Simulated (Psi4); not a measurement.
# CAM-B3LYP/cc-pVTZ run of MgF2 (SMILES [F][Mg][F]), part 2 of 2

Psi4 1.11. Earlier steps stand in the parts before.

## (3) The doublet cation: a single-point energy at UCAM-B3LYP/cc-pVTZ

job.json

```json
{
 "schema_name": "qcschema_input",
 "schema_version": 1,
 "molecule": {
  "schema_name": "qcschema_molecule",
  "schema_version": 2,
  "symbols": ["F", "Mg", "F"],
  "geometry": [-2.67358452, 1.38857076, -1.32432007, -0.00680301, -0.04081808, -0.00831479, 2.65978952, -1.47020692, 1.30750151],
  "molecular_charge": 1,
  "molecular_multiplicity": 2,
  "fix_symmetry": "c1"
 },
 "driver": "energy",
 "model": {
  "method": "cam-b3lyp",
  "basis": "cc-pVTZ"
 },
 "keywords": {
  "reference": "uks",
  "puream": true,
  "e_convergence": 1e-09,
  "d_convergence": 1e-08,
  "scf_type": "pk",
  "dft_radial_points": 99,
  "dft_spherical_points": 590,
  "maxiter": 100
 }
}
```

Run with:

```sh
$ psi4 --qcschema job.json -n 1 --memory 1600MB
```

stdout:

```text
Psi4 1.11 release

   => Loading Basis Set <=

    Name: CC-PVTZ
    Role: ORBITAL
    Keyword: BASIS

         ---------------------------------------------------------
                                   SCF
                              UKS Reference
                        1 Threads,   1525 MiB Core
         ---------------------------------------------------------

  ==> Geometry <==

    Molecular point group: c1
    Full point group: C1

    Geometry (in Bohr), charge = 1, multiplicity = 2:

       Center              X                  Y                   Z               Mass
    ------------   -----------------  -----------------  -----------------  -----------------
         F            0.000027364819     0.000032755643    -3.299437008262    18.998403162730
         MG           0.000027364819     0.000032755643     0.000069920808    23.985041697000
         F           -0.000061912265    -0.000074108881     3.299348734871    18.998403162730

  Running in c1 symmetry.

  Rotational constants: A = 844527574.96065  B =      0.14554  C =      0.14554 [cm^-1]
  Rotational constants: A = 25318299754623.32031  B =   4363.14629  C =   4363.14629 [MHz]
  Nuclear repulsion =   77.741575537541564

  Charge       = 1
  Multiplicity = 2
  Electrons    = 29
  Nalpha       = 15
  Nbeta        = 14

  ==> Algorithm <==

  SCF Algorithm Type is PK.
  DIIS enabled.
  MOM disabled.
  Fractional occupation disabled.
  Guess Type is SAD.
  Energy threshold   = 1.00e-09
  Density threshold  = 1.00e-08
  Integral threshold = 1.00e-12

  ==> Primary Basis <==

  Basis Set: CC-PVTZ
    Blend: CC-PVTZ
    Number of shells: 32
    Number of basis functions: 94
    Number of Cartesian functions: 109
    Spherical Harmonics?: true
    Max angular momentum: 3

  ==> DFT Potential <==

   => LibXC <=

    Version 7.1.2

   => Composite Functional: CAM-B3LYP <=

    CAM-B3LYP Hyb-GGA Exchange-Correlation Functional

    Deriv               =              1
    GGA                 =           TRUE
    Meta                =          FALSE

    Exchange Hybrid     =           TRUE
    MP2 Hybrid          =          FALSE

   => Exchange Functionals <=

    0.3500         Becke 88 [omega = 0.3300]
    0.4600   Short-range recipe for B88 functional - erf [omega = 0.3300]

   => Exact (HF) Exchange <=

    0.4600            HF,LR [omega = 0.3300]
    0.1900               HF

   => Correlation Functionals <=

    0.1900   Vosko, Wilk & Nusair (VWN5)
    0.8100   Lee, Yang & Parr

   => LibXC Density Thresholds  <==

    XC_HYB_GGA_XC_CAM_B3LYP:  1.00E-14

   => Molecular Quadrature <=

    Radial Scheme          =       TREUTLER
    Pruning Scheme         =           NONE
    Nuclear Scheme         =       TREUTLER

    Blocking Scheme        =         OCTREE
    BS radius alpha        =              1
    Pruning alpha          =              1
    Radial Points          =             99
    Spherical Points       =            590
    Total Points           =         169276
    Total Blocks           =           1309
    Max Points             =            256
    Max Functions          =             91
    Weights Tolerance      =       1.00E-15

  ==> Integral Setup <==

  Using in-core PK algorithm.
   Calculation information:
      Number of atoms:                   3
      Number of AO shells:              32
      Number of primitives:            124
      Number of atomic orbitals:       109
      Number of basis functions:        94

      Integral cutoff                 1.00e-12
      Number of threads:                 1

  Performing in-core PK
  Using 29911035 doubles for integral storage.
  We computed 119091 shell quartets total.
  Whereas there are 139656 unique shell quartets.

  Computing range-separated integrals for PK
  We computed 119091 wK shell quartets total.
  Whereas there are 139656 wK unique shell quartets.

  ==> DiskJK: Disk-Based J/K Matrices <==

    J tasked:                  Yes
    K tasked:                  Yes
    wK tasked:                 Yes
    Omega:               3.300E-01
    Memory [MiB]:              797
    Schwarz Cutoff:          1E-12

  Cached 100.0% of DFT collocation blocks in 0.338 [GiB].

  Minimum eigenvalue in the overlap matrix is 8.9824133452E-04.
  Reciprocal condition number of the overlap matrix is 2.2936358115E-04.
    Using symmetric orthogonalization.

  ==> Pre-Iterations <==

  SCF Guess: Superposition of Atomic Densities via on-the-fly atomic UHF (no occupation information).

   -------------------------
    Irrep   Nso     Nmo
   -------------------------
     A         94      94
   -------------------------
    Total      94      94
   -------------------------

  ==> Iterations <==

                        Total Energy        Delta E     RMS |[F,P]|

   @UKS iter SAD:  -398.91030720813427   -3.98910e+02   0.00000e+00
   @UKS iter   1:  -399.39985037707254   -4.89543e-01   4.27765e-03 DIIS/ADIIS
   @UKS iter   2:  -399.39021160011640    9.63878e-03   5.15938e-03 DIIS/ADIIS
   @UKS iter   3:  -399.45079112397116   -6.05795e-02   4.93554e-04 DIIS/ADIIS
   @UKS iter   4:  -399.44714304741331    3.64808e-03   1.21017e-03 DIIS/ADIIS
   @UKS iter   5:  -399.45162096464867   -4.47792e-03   4.03245e-05 DIIS
   @UKS iter   6:  -399.45163400881455   -1.30442e-05   1.11302e-05 DIIS
   @UKS iter   7:  -399.45163494196078   -9.33146e-07   3.46409e-06 DIIS
   @UKS iter   8:  -399.45163499097163   -4.90109e-08   1.93455e-06 DIIS
   @UKS iter   9:  -399.45163500126779   -1.02962e-08   1.01588e-06 DIIS
   @UKS iter  10:  -399.45163500437121   -3.10342e-09   4.69145e-07 DIIS
   @UKS iter  11:  -399.45163500517231   -8.01094e-10   8.20774e-08 DIIS
   @UKS iter  12:  -399.45163500519732   -2.50111e-11   3.51631e-09 DIIS
  Energy and wave function converged.

  ==> Post-Iterations <==

   Electrons on quadrature grid:
      Nalpha   =   14.9999997914 ; deviation = -2.086e-07
      Nbeta    =   13.9999998066 ; deviation = -1.934e-07
      Ntotal   =   28.9999995980 ; deviation = -4.020e-07

   @Spin Contamination Metric:   1.020735186E-02
   @S^2 Expected:                7.500000000E-01
   @S^2 Observed:                7.602073519E-01
   @S   Expected:                5.000000000E-01
   @S   Observed:                5.000000000E-01

    Orbital Energies [Eh]
    ---------------------

    Alpha Occupied:

       1A    -47.237494     2A    -25.049743     3A    -25.049666
       4A     -3.514139     5A     -2.259417     6A     -2.259004
       7A     -2.257254     8A     -1.530868     9A     -1.525028
      10A     -0.816776    11A     -0.815797    12A     -0.805782
      13A     -0.788633    14A     -0.772361    15A     -0.770908

    Alpha Virtual:

      16A     -0.268839    17A     -0.179509    18A     -0.173826
      19A     -0.103694    20A     -0.056481    21A     -0.038429
      22A     -0.036156    23A      0.020286    24A      0.020344
      25A      0.054490    26A      0.088783    27A      0.098430
      28A      0.216096    29A      0.339822    30A      0.342959
      31A      0.404441    32A      0.527649    33A      0.527650
      34A      0.531881    35A      0.538078    36A      0.559356
      37A      0.566442    38A      0.566443    39A      0.573860
      40A      0.582527    41A      0.582669    42A      0.616237
      43A      0.636994    44A      0.728575    45A      0.789553
      46A      0.792776    47A      0.802313    48A      0.808044
      49A      0.819541    50A      1.200996    51A      1.464476
      52A      1.746805    53A      1.756415    54A      1.767323
      55A      1.867224    56A      1.867511    57A      1.994920
      58A      2.019319    59A      2.341372    60A      2.364711
      61A      2.459987    62A      2.633228    63A      4.339817
      64A      4.378565    65A      4.441367    66A      4.479898
      67A      4.508763    68A      4.697632    69A      6.629163
      70A      6.632265    71A      6.633218    72A      6.634917
      73A      6.636474    74A      6.639865    75A      6.641939
      76A      6.654037    77A      6.660129    78A      6.665457
      79A      6.676558    80A      6.681148    81A      6.681527
      82A      6.694881    83A      8.008082    84A      8.008810
      85A      8.063514    86A      8.064780    87A      8.155952
      88A      8.193364    89A      8.308392    90A      8.380293
      91A      8.417160    92A      8.440402    93A     10.627018
      94A     11.358871

    Beta Occupied:

       1A    -47.237714     2A    -25.033599     3A    -25.033529
       4A     -3.514459     5A     -2.259908     6A     -2.259224
       7A     -2.257417     8A     -1.485752     9A     -1.478846
      10A     -0.790052    11A     -0.772014    12A     -0.756332
      13A     -0.754607    14A     -0.652406

    Beta Virtual:

      15A     -0.549641    16A     -0.265953    17A     -0.171611
      18A     -0.169273    19A     -0.101403    20A     -0.054706
      21A     -0.036654    22A     -0.035432    23A      0.022369
      24A      0.022386    25A      0.057834    26A      0.100915
      27A      0.104359    28A      0.221565    29A      0.341330
      30A      0.343722    31A      0.407799    32A      0.530653
      33A      0.530746    34A      0.536414    35A      0.538122
      36A      0.564019    37A      0.568753    38A      0.568756
      39A      0.577019    40A      0.583886    41A      0.583954
      42A      0.643196    43A      0.651558    44A      0.732063
      45A      0.801815    46A      0.803657    47A      0.813527
      48A      0.819993    49A      0.825660    50A      1.205908
      51A      1.481909    52A      1.774580    53A      1.787113
      54A      1.788519    55A      1.897283    56A      1.898302
      57A      2.024091    58A      2.025083    59A      2.369498
      60A      2.369577    61A      2.473992    62A      2.647107
      63A      4.391853    64A      4.406403    65A      4.493085
      66A      4.507171    67A      4.522222    68A      4.710969
      69A      6.667565    70A      6.668499    71A      6.677333
      72A      6.677522    73A      6.679530    74A      6.679752
      75A      6.681741    76A      6.683527    77A      6.684750
      78A      6.685458    79A      6.687897    80A      6.689036
      81A      6.697847    82A      6.699763    83A      8.065405
      84A      8.068278    85A      8.121059    86A      8.123873
      87A      8.203745    88A      8.212147    89A      8.328111
      90A      8.427352    91A      8.435446    92A      8.461414
      93A     10.657300    94A     11.387391

    Final Occupation by Irrep:
              A
    DOCC [    14 ]
    SOCC [     1 ]
    NA   [    15 ]
    NB   [    14 ]

  @UKS Final Energy:  -399.45163500519732

   => Energetics <=

    Nuclear Repulsion Energy =             77.7415755375415642
    One-Electron Energy =                -705.3656315908934857
    Two-Electron Energy =                 256.1165245186458037
    DFT Exchange-Correlation Energy =     -27.9441034704911324
    Empirical Dispersion Energy =           0.0000000000000000
    VV10 Nonlocal Energy =                  0.0000000000000000
    Total Energy =                       -399.4516350051973177

  UHF NO Occupations:
  HONO-2 :   13  A 1.9998709
  HONO-1 :   14  A 1.9953670
  HONO-0 :   15  A 1.0000000
  LUNO+0 :   16  A 0.0046330
  LUNO+1 :   17  A 0.0001291
  LUNO+2 :   18  A 0.0001172
  LUNO+3 :   19  A 0.0000741

Computation Completed

Properties will be evaluated at   0.000000,   0.000000,   0.000000 [a0]

Properties computed using the SCF density matrix

 Multipole Moments:

 ------------------------------------------------------------------------------------
     Multipole            Electronic (a.u.)      Nuclear  (a.u.)        Total (a.u.)
 ------------------------------------------------------------------------------------

 L = 1.  Multiply by 2.5417464519 to convert [e a0] to [Debye]
 Dipole X            :          0.0000364            0.0000175            0.0000539
 Dipole Y            :          0.0000439            0.0000209            0.0000648
 Dipole Z            :         -0.0004941            0.0000446           -0.0004495
 Magnitude           :                                                    0.0004573

 ------------------------------------------------------------------------------------

	total time  =         14 seconds =       0.23 minutes

    Psi4 run time: 0:00:13.94
```

The result, in JSON:

```text
{
 "driver": "energy",
 "model": {
  "method": "cam-b3lyp",
  "basis": "cc-pVTZ"
 },
 "success": true,
 "return_result": -399.4516350051973,
 "properties": {
  "calcinfo_nbasis": 94,
  "calcinfo_nmo": 94,
  "calcinfo_nalpha": 15,
  "calcinfo_nbeta": 14,
  "calcinfo_natom": 3,
  "nuclear_repulsion_energy": 77.74157553754156,
  "return_energy": -399.4516350051973,
  "scf_one_electron_energy": -705.3656315908935,
  "scf_two_electron_energy": 256.1165245186458,
  "scf_xc_energy": -27.944103470491132,
  "scf_dipole_moment": [5.388133345190341e-05, 6.480733422053011e-05, -0.00044946586310605475],
  "scf_total_energy": -399.4516350051973,
  "scf_iterations": 12
 }
}
```

It took 15 s on 1 thread of Intel Xeon 6975P-C (Granite Rapids), shared host; peak memory 1.2 GiB.

## (4) Outcome

The summary covers parts 1 to 2.

Level: CAM-B3LYP/cc-pVTZ.

| quantity | value |
| --- | --- |
| singlet MgF2: total energy | -399.94050 Eh |
| singlet MgF2: dipole moment | 0.00 D |
| singlet MgF2: HOMO energy | -11.71 eV |
| singlet MgF2: LUMO energy | -1.04 eV |
| singlet MgF2: HOMO–LUMO gap | 10.68 eV |
| singlet MgF2: largest force on an atom | 0.015 eV/Å |
| doublet cation: total energy | -399.45164 Eh |
| doublet cation: HOMO energy (highest over α and β) | -17.75 eV |
| doublet cation: LUMO energy (lowest over α and β) | -14.96 eV |
| doublet cation: ⟨S²⟩ | 0.760 |
| vertical ionisation energy (to the doublet cation) | 13.303 eV |

What this shows: The vertical ionisation energy comes to 13.30 eV (307 kcal/mol). −ε(HOMO) before ionisation, 11.71 eV, is 1.59 eV below this ionisation energy.
